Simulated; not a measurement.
# GeH3Br (SMILES [GeH3][Br]) at RPA@PBE/aug-cc-pVDZ

What is the vertical electron affinity of GeH3Br at RPA@PBE/aug-cc-pVDZ? 

The results are computed with an electronic-structure code.

50 further runs of the same task are left out: 8 that didn't finish, 42 set aside as unsound or not needed.

**Experimental background.**

The values concern the free molecule in the gas phase, which has $C_{3v}$ symmetry and therefore three $a_1$ and three doubly degenerate $e$ fundamentals. A reference work on vibrational spectroscopy gives all six. The Ge–H stretches are at $2116\ \mathrm{cm^{-1}}$ ($\nu_1$, $a_1$) and $2127.0\ \mathrm{cm^{-1}}$ ($\nu_4$, $e$) [1]. The GeH$_3$ deformations follow at $833\ \mathrm{cm^{-1}}$ ($\nu_2$, $a_1$) and $871.4\ \mathrm{cm^{-1}}$ ($\nu_5$, $e$), and the GeH$_3$ rock at $578.1\ \mathrm{cm^{-1}}$ ($\nu_6$, $e$) [1]. The Ge–Br stretch is the lowest, at $305\ \mathrm{cm^{-1}}$ ($\nu_3$, $a_1$) [1]. These are observed fundamentals, not harmonic wavenumbers. The difference matters most for the two Ge–H stretches, where anharmonicity places the fundamental below the harmonic value by some tens of $\mathrm{cm^{-1}}$, more than the separation between the two modes.

For the Ge–Br bond length, one reference work gives $2.297\ \mathrm{Å}$ [2], and another gives $2.299\ \mathrm{Å}$, from microwave and infrared spectroscopy [3]. The two compiled values differ by only $0.002\ \mathrm{Å}$. They serve to check a calculated bond length to about a hundredth of an ångström, but not to decide between methods whose results differ by a few thousandths.

Sources

[1] a printed reference work, on vibrational frequencies of small polyatomic molecules
[2] a printed reference work, on bond lengths, covalent radii and electronegativity differences
[3] a printed reference work, on gas-phase molecular structures, bond lengths and angles

This is context; the session makes no direct comparison.

## Step 1: The molecule

GeH3Br has 5 atoms, charge 0, and is taken as a singlet. SMILES: `[GeH3][Br]`. The coordinates come from a PBE0-D4/def2-TZVP relaxation.

Bond lengths: Ge1–Br2 2.309 Å, Ge1–H3 1.532 Å, Ge1–H4 1.532 Å, Ge1–H5 1.532 Å. Angles: Br2–Ge1–H3 107.2°, Br2–Ge1–H4 107.2°, Br2–Ge1–H5 107.2°, H3–Ge1–H4 111.7°, H3–Ge1–H5 111.7°, H4–Ge1–H5 111.7°.

## Step 2: A single-point energy at RPA@PBE/aug-cc-pVDZ

run.yaml reads:

```yaml
basis:
  gaussian:
    orbitals: aug-cc-pVDZ
crystal:
  periodic: [false, false, false]
  atoms:
    - {symbol: Ge, position_ang: [0.139040, 0.013690, -0.129150]}
    - {symbol: Br, position_ang: [-1.548450, -0.152490, 1.438270]}
    - {symbol: H, position_ang: [0.128210, 1.452190, -0.655100]}
    - {symbol: H, position_ang: [-0.172230, -0.995930, -1.238090]}
    - {symbol: H, position_ang: [1.453450, -0.317450, 0.584070]}
correlation:
  method: rpa
  frozen_orbitals: {Br: 9, Ge: 9, H: 0}
hamiltonian:
  xc: {name: PBE}
accuracy: high
```

Command:

```sh
$ dft run run.yaml --threads 1 --pin off --max-ram 3480MiB --events-out events.jsonl --progress --plain --runs-dir runs
```

The program printed:

```text
Warning: RAYON_NUM_THREADS=1 ignored (pool sized by the plan → 1); use --threads N
Functional definition: PBE
  name "PBE"
  parameter kappa = 0.804
  parameter beta = 0.06672455060314922
  exchange = pbe_x(kappa = kappa, mu = beta*pi^2/3)
  correlation = pbe_c(beta = beta)
1965 factors; integrals over basis functions are off by at most 4.5e-9 eV
mean field evaluation 1: about -126592.6066 eV, gradient 1.5e1 eV
mean field evaluation 2: about -126592.6037 eV, gradient 1.5e1 eV
mean field evaluation 4: about -126593.3248 eV, gradient 4.0e0 eV
mean field evaluation 8: about -126593.3806 eV, gradient 3.6e-2 eV
mean field evaluation 16: about -126593.3806 eV, gradient 3.7e-7 eV
mean field -126593.38061524 eV, -4652.2209295349 hartree, gradient 7.5e-8 eV, S^2 0.000000; 0 other end points of the search recorded, 0 dependent functions left out
18 core orbitals not correlated: weight in the atoms' cores, before any rotation towards them, 1.000 or more for the frozen orbitals, at most 0.000 for the correlated occupied ones
reference -126518.57136813 eV, -4649.4717404109 hartree; 17, 17 occupied and 64, 64 virtual orbitals, 1965 factors
Total energy: -126531.56275105 eV, -4649.9491649273 hartree
```

Wall time 16 s (1 thread of Arm Neoverse V1, shared host); peak memory 0.33 GiB.

## Step 3: The doublet anion at the same level

job.yaml reads:

```yaml
crystal:
  periodic: [false, false, false]
  atoms:
    - {symbol: Ge, position_ang: [0.139040, 0.013690, -0.129150]}
    - {symbol: Br, position_ang: [-1.548450, -0.152490, 1.438270]}
    - {symbol: H, position_ang: [0.128210, 1.452190, -0.655100]}
    - {symbol: H, position_ang: [-0.172230, -0.995930, -1.238090]}
    - {symbol: H, position_ang: [1.453450, -0.317450, 0.584070]}
basis:
  gaussian: {orbitals: aug-cc-pVDZ}
total_charge: -1
magnetization: {spin_polarized: true, initial_magnetization: 1}
hamiltonian: {xc: pbe}
correlation: {method: rpa, frozen_orbitals: {Br: 9, Ge: 9, H: 0}}
accuracy: high
```

Command:

```sh
$ dft run job.yaml --threads 1 --pin off --max-ram 3480MiB --events-out events.jsonl --progress --plain --runs-dir runs
```

The program printed, cut to the lines that bear on the results:

```text
Warning: RAYON_NUM_THREADS=1 ignored (pool sized by the plan → 1); use --threads N
[... 2 set-up lines as earlier in the session ...]
[...]
1966 factors; integrals over basis functions are off by at most 4.5e-9 eV
[...]
mean field -126593.20944316 eV, -4652.2146390769 hartree, gradient 5.7e-8 eV, S^2 0.750314; 9 other end points of the search recorded, 0 dependent functions left out
18 core orbitals not correlated: weight in the atoms' cores, before any rotation towards them, 1.000 or more for the frozen orbitals, at most 0.000 for the correlated occupied ones
reference -126517.56334593 eV, -4649.4346962785 hartree; 18, 17 occupied and 63, 64 virtual orbitals, 1966 factors
Total energy: -126531.26101053 eV, -4649.9380761678 hartree
```

Wall time 44 s (1 thread of Arm Neoverse V1, shared host); peak memory 0.45 GiB.

## Step 4: What came out

At RPA@PBE/aug-cc-pVDZ, 18 core orbitals frozen:

```
                                         quantity           value
                     singlet GeH3Br: total energy  -4649.94916 Eh
 singlet GeH3Br: RPA correlation energy (valence)      -477.4 mEh
                      doublet anion: total energy  -4649.93808 Eh
  doublet anion: RPA correlation energy (valence)      -503.4 mEh
 doublet anion: ⟨S²⟩ of the reference determinant           0.750
vertical electron affinity (to the doublet anion)       -0.302 eV
```

In words: The anion lies 0.30 eV (7.0 kcal/mol) above the neutral: the electron isn't bound at this level, and such a value depends on the basis.
